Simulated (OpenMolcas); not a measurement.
# A workflow on B2 (SMILES B#B), part 2 of 4

OpenMolcas 26.06.

## Step 5: A single-point energy at CASPT2[IPEA 0](8,8)/pcseg-0 (run 4)

File geom.xyz:

```xyz
2

B      0.000000     0.000000    -1.405080
B      0.000000     0.000000     1.405120
```

File step4.input:

```
&gateway
 baslib = $CurrDir
 coord = geom.xyz
 basis = pcseg-0
 group = NoSym

&seward

&rasscf
 fileorb = $CurrDir/step2.RasOrb
 spin = 3
 nactel = 8 0 0
 inactive = 1
 ras2 = 8
 orblisting = Nothing

&caspt2
 ipea = 0
 imaginary = 0.1
 frozen = 2
```

Launch:

```sh
$ export MOLCAS_MEM=1860
$ pymolcas step4.input > step4.log
```

Standard output:

```text
--- Start Module: gateway ---

                                              &GATEWAY

                       available to each process: 1.9 GB of memory, 1 thread

 Basis Set     1 Label: B.PCSEG-0
 Basis set is read from library:.
 basistype.tbl is not found

++    Symmetry information:
      ---------------------

                    Character Table for C1

                             E
                    a        1  x, y, xy, Rz, z, xz, Ry, yz, Rx, I
--

++    Basis set information:
      ----------------------

      Basis set label: B.PCSEG-0.........

      Electronic valence basis set:
      ------------------
      Associated Effective Charge   5.000000 au
      Associated Actual Charge      5.000000 au
      Nuclear Model: Point charge

      Shell  nPrim  nBasis  Cartesian Spherical Contaminant
         s       6       3        X
         p       3       2        X
--

++    Molecular structure info:
      -------------------------

                    ************************************************
                    **** Cartesian Coordinates / bohr, angstrom ****
                    ************************************************

     Center  Label                x              y              z                     x              y              z
        1      B1               0.000000       0.000000      -2.655216              0.000000       0.000000      -1.405080
        2      B2               0.000000       0.000000       2.655292              0.000000       0.000000       1.405120
--

            Nuclear Potential Energy              4.70764724 au

--- Stop Module: gateway /rc=_RC_ALL_IS_WELL_ ---

--- Start Module: seward ---

                                              &SEWARD

                       available to each process: 1.9 GB of memory, 1 thread

               SEWARD will generate:
                  Multipole Moment integrals up to order  2
                  Kinetic Energy integrals
                  Nuclear Attraction integrals (point charge)
                  One-Electron Hamiltonian integrals
                  Velocity integrals
                  Orbital angular momentum around (  0.0000   0.0000   0.0000 )
                  Velocity quadrupole around (  0.0000   0.0000   0.0000 )
                  Two-Electron Repulsion integrals

                   Integrals are discarded if absolute value <: 1.00E-14
                   Integral cutoff threshold is set to       <: 1.00E-16

            Nuclear Potential Energy              4.70764724 au

      Basis set specifications :
      Symmetry species         a
      Basis functions           18

--- Stop Module: seward /rc=_RC_ALL_IS_WELL_ ---

--- Start Module: rasscf ---

                                              &RASSCF

                       available to each process: 1.9 GB of memory, 1 thread

      Header of the ONEINT file:
      --------------------------

      OrdInt status: non-squared

      Cartesian coordinates in angstrom:
      -----------------------------------------------------
      No.  Label        X            Y            Z
      -----------------------------------------------------
       1   B1         0.00000000   0.00000000  -1.40508000
       2   B2         0.00000000   0.00000000   1.40512000
      -----------------------------------------------------
      Nuclear repulsion energy =    4.70764724

++    Wave function specifications:
      -----------------------------

      Number of closed shell electrons           2
      Number of electrons in active shells       8
      Max number of holes in RAS1 space          0
      Max nr of electrons in RAS3 space          0
      Number of inactive orbitals                1
      Number of active orbitals                  8
      Number of secondary orbitals               9
      Spin quantum number                      1.0
      State symmetry                             1
--

++    Orbital specifications:
      -----------------------

      Symmetry species                           1
                                                 a
      Frozen orbitals                            0
      Inactive orbitals                          1
      Active orbitals                            8
      RAS1 orbitals                              0
      RAS2 orbitals                              8
      RAS3 orbitals                              0
      Secondary orbitals                         9
      Deleted orbitals                           0
      Number of basis functions                 18
--

++    CI expansion specifications:
      ----------------------------

      Number of CSFs                          2352
      Number of determinants                  3136
      Number of root(s) required                 1
      Root chosen for geometry opt.              1
      CI root used                               1

      highest root included in the CI            1
      max. size of the explicit Hamiltonian    200
--

++    Optimization specifications:
      ----------------------------

      RASSCF algorithm: Conventional
      Maximum number of macro iterations       200
      Maximum number of SX iterations          100
      Threshold for RASSCF energy            1.000E-08
      Threshold for max MO rotation          1.000E-01
      Threshold for max BLB element          1.000E-04
      Level shift parameter                  5.000E-01
      Make Quasi-Newton update
--

      The MO-coefficients are taken from the file:
      step2.RasOrb
      Title: RASSCF average (pseudo-natural) orbitals

      Total molecular charge    0.00

      ************************************************************************************************************************
      *                                            Wave function control section                                             *
      ************************************************************************************************************************

                                         RASSCF iterations: Energy and convergence statistics
                                         ----------------------------------------------------

          iter iter root      energy       change     param      element    value   shift minimum  type update hh:mm:ss
 Nr of preliminary CI iterations:   5
        1   1    5    1   -48.97026878    0.00E+00  -8.48E-02    7  13 1  6.01E-02*  0.33   0.00    SX    NO    0:00:00
        2   3    5    1   -48.97870002   -8.43E-03* -2.99E-02    7  13 1  2.27E-02*  0.31   0.00    SX    NO    0:00:00
        3   1    5    1   -48.97987278   -1.17E-03* -1.01E-02    7  13 1  7.69E-03*  0.31   0.00    SX    NO    0:00:00
        4   4    5    1   -48.98011652   -2.44E-04*  5.54E-03    7  13 1  4.30E-03*  0.31   0.00    SX    NO    0:00:00
        5   3    4    1   -48.98017083   -5.43E-05* -4.30E-03    7  13 1  1.74E-03*  0.31   1.79    LS   YES    0:00:00
        6   4    4    1   -48.98018418   -1.33E-05*  1.79E-03    4  12 1  6.07E-04*  0.31   1.03    QN   YES    0:00:00
        7   1    4    1   -48.98018510   -9.22E-07*  9.27E-04    4  12 1  1.73E-04*  0.31   1.52    LS   YES    0:00:00
        8   4    4    1   -48.98018528   -1.77E-07*  6.86E-04    3  17 1 -9.66E-05   0.31   1.08    QN   YES    0:00:00
        9   3    3    1   -48.98018534   -6.17E-08*  4.42E-04    3  11 1 -5.07E-05   0.31   1.64    LS   YES    0:00:00
       10   1    3    1   -48.98018535   -1.02E-08* -1.28E-04    3  11 1 -5.34E-05   0.31   0.92    QN   YES    0:00:00
       11   3    3    1   -48.98018536   -1.14E-08* -7.57E-04    5  10 1  1.27E-05   0.31   1.29    QN   YES    0:00:00
       12   4    5    1   -48.98018539   -3.18E-08* -2.48E-02    3  11 1  7.48E-05   0.31   2.50    QN   YES    0:00:00
       13   7    5    1   -48.98018189    3.50E-06*  1.30E-02    3  11 1  3.15E-03*  0.31   0.12    SX   YES    0:00:00
       14   6    5    1   -48.98023884   -5.69E-05*  4.16E-01*   3  11 1  1.76E-03*  0.31   2.50    QN   YES    0:00:00
       15   9    7    1   -48.97808594    2.15E-03*  1.21E-01*   3  11 1 -4.23E-02*  0.33   0.45    LS   YES    0:00:00
       16   5    7    1   -48.98035449   -2.27E-03* -6.23E-02    3  11 1 -3.03E-02*  0.32   1.79    SX   YES    0:00:00
       17   5    7    1   -48.98418160   -3.83E-03* -4.39E-02    3  11 1 -1.30E-02*  0.32   1.80    LS   YES    0:00:00
       18   4    7    1   -48.98513078   -9.49E-04*  8.24E-02    1  17 1 -5.48E-03*  0.33   1.14    QN   YES    0:00:00
       19   5    7    1   -48.98578631   -6.56E-04* -5.10E-02    1  17 1 -3.81E-03*  0.34   1.42    QN   YES    0:00:00
       20   4    7    1   -48.98594791   -1.62E-04* -2.11E-02    4  17 1 -1.76E-03*  0.34   1.27    QN   YES    0:00:00
       21   3    7    1   -48.98597531   -2.74E-05* -8.79E-03    4  17 1 -6.96E-04*  0.34   1.43    LS   YES    0:00:00
       22   3    6    1   -48.98597802   -2.71E-06*  1.43E-02    1  17 1  8.16E-04*  0.34   1.03    QN   YES    0:00:00
       23   5    6    1   -48.98598100   -2.99E-06*  7.59E-03    1  10 1 -2.48E-04*  0.34   1.54    LS   YES    0:00:00
       24   4    6    1   -48.98598145   -4.44E-07* -1.60E-02    3  17 1 -1.99E-04*  0.34   1.06    QN   YES    0:00:00
       25   3    6    1   -48.98598171   -2.57E-07* -2.29E-02    4  10 1 -8.31E-05   0.34   2.50    LS   YES    0:00:00
       26   3    6    1   -48.98598187   -1.68E-07*  2.95E-02    3  17 1  1.20E-04*  0.34   1.21    QN   YES    0:00:00
       27   3    6    1   -48.98598207   -1.98E-07*  2.76E-01*   3  17 1  1.43E-04*  0.34   2.50    QN   YES    0:00:00
       28   5    6    1   -48.98598344   -1.36E-06* -1.24E-01*   4  10 1  4.26E-04*  0.34   1.13    QN   YES    0:00:00
       29   3    6    1   -48.98598394   -5.05E-07*  9.03E-02    4  10 1  4.84E-04*  0.34   1.60    QN   YES    0:00:00
       30   3    6    1   -48.98598477   -8.31E-07*  6.50E-02    4  10 1  3.34E-04*  0.34   1.83    LS   YES    0:00:00
       31   3    6    1   -48.98598499   -2.15E-07* -2.97E-02    1  10 1 -2.42E-04*  0.34   1.16    QN   YES    0:00:00
       32   3    6    1   -48.98598518   -1.88E-07* -2.24E-03    3  17 1 -9.76E-05   0.34   1.34    QN   YES    0:00:00
       33   1    5    1   -48.98598520   -2.12E-08* -1.63E-03    3  17 1 -1.48E-05   0.34   1.03    QN   YES    0:00:00
       34   1    4    1   -48.98598520   -7.48E-10  -1.35E-03    4  12 1  5.71E-06   0.34   1.31    QN   YES    0:00:00
      Convergence after 34 iterations
       35   1    4    1   -48.98598520   -9.50E-11  -1.35E-03    3  17 1  2.49E-06   0.34   1.31    QN   YES    0:00:00

      ************************************************************************************************************************
                                                      Wave function printout:
                       occupation of active orbitals, and spin coupling of open shells (u,d: Spin up or down)
      ************************************************************************************************************************

      Note: transformation to natural orbitals
      has been made, which may change the order of the CSFs.

      printout of CI-coefficients larger than  0.05 for root  1
      energy=     -48.985985
      conf/sym  11111111     Coeff  Weight
            17  2220uu00  -0.82018 0.67269
            22  222000uu   0.48281 0.23310
            41  2202uu00   0.12485 0.01559
            46  220200uu  -0.07643 0.00584
           655  2200uu20   0.07585 0.00575
           665  2200uu02   0.07585 0.00575
           668  2ud02uu0   0.06520 0.00425
           672  2ud0u20u   0.06520 0.00425
           698  20202uu0  -0.05691 0.00324
           700  2020uu20   0.05807 0.00337
           702  2020u20u  -0.05691 0.00324
           710  2020uu02   0.05808 0.00337

      Natural orbitals and occupation numbers for root  1
      sym 1:   1.999997   1.933580   1.888626   0.065423   0.760446   0.760445   0.295740   0.295743

      ************************************************************************************************************************
      *                                                    Final results                                                     *
      ************************************************************************************************************************

++    Final optimization conditions:
      ------------------------------

      Average CI energy                             -48.98598520
      RASSCF energy for state  1                    -48.98598520
      Super-CI energy                                -0.00000000
      RASSCF energy change                            0.00000000
      Max change in MO coefficients               1.336E-03
      Max non-diagonal density matrix element    -1.347E-03
      Maximum BLB matrix element                  2.488E-06
      (orbital pair   3,  17 in symmetry   1)
      Norm of electronic gradient            4.121E-06
--

      Final state energy(ies):
      ------------------------

::    RASSCF root number  1 Total energy:    -48.98598520
      Von Neumann Entropy (Root   1) =  2.16299

      Mulliken population analysis for root number:  1
      -----------------------------------------------

++    Molecular charges:
      ------------------

      Mulliken charges per centre
      ---------------------------

                B1      B2
      Total    5.0078  4.9922

      N-E     -0.0078  0.0078

      Total electronic charge=   10.000000

      Total            charge=   -0.000000
--

      Expectation values of various properties for root number:  1
      -----------------------------------------------------------

++    Molecular properties:
      ---------------------

      Charge (e):
                      =   -0.0000
      Dipole Moment (debye):
      Origin of the operator (angstrom)=    0.0000    0.0000    0.0000
                   X= -4.8917E-09               Y= -2.7255E-08               Z=  3.1039E-02           Total=  3.1039E-02
      Quadrupole Moment (debye*angstrom):
      Origin of the operator (angstrom)=    0.0000    0.0000    0.0000
                  XX= -1.5414E+01              XY=  2.4342E-06              XZ= -2.5840E-08              YY= -1.5414E+01
                  YZ= -1.3841E-07              ZZ= -1.1353E+01
      In traceless form (debye*angstrom)
                  XX= -2.0307E+00              XY=  3.6513E-06              XZ= -3.8761E-08              YY= -2.0307E+00
                  YZ= -2.0762E-07              ZZ=  4.0614E+00
--

      Mulliken spin population analysis for root number:  1
      ---------------------------------------------------

++    Molecular charges:
      ------------------

      Mulliken spin population per centre
      ---------------------------

                B1      B2
      Total    1.0369  0.9631

      Total electronic spin=    2.000000
--

      Average orbitals are written to the RASORB file
      Natural orbitals for root   1 are written to the RASORB.1 file
      Spin density orbitals for root   1 are written to the SPDORB.1 file

--- Stop Module: rasscf /rc=_RC_ALL_IS_WELL_ ---
--- Module rasscf spent 1 second ---

--- Start Module: caspt2 ---

                                              &CASPT2

                       available to each process: 1.9 GB of memory, 1 thread

 ###############################################################################
 ###    WARNING: User changed nr of frozen orbitals.                         ###
 ###############################################################################
 ###    ERROR: Too many frozen orbitals!                                     ###
 ###############################################################################
--- Stop Module: caspt2 /rc=_RC_INPUT_ERROR_ ---

.####################.
.# User input error #.
.####################.

    Timing: Wall=2.38 User=2.02 System=0.34
```

Wall time 2.5 s (1 thread of Arm Neoverse V2, shared host); peak memory 0.37 GiB.

The job stopped with an error part of the way.

(Continued in part 3 of 4.)
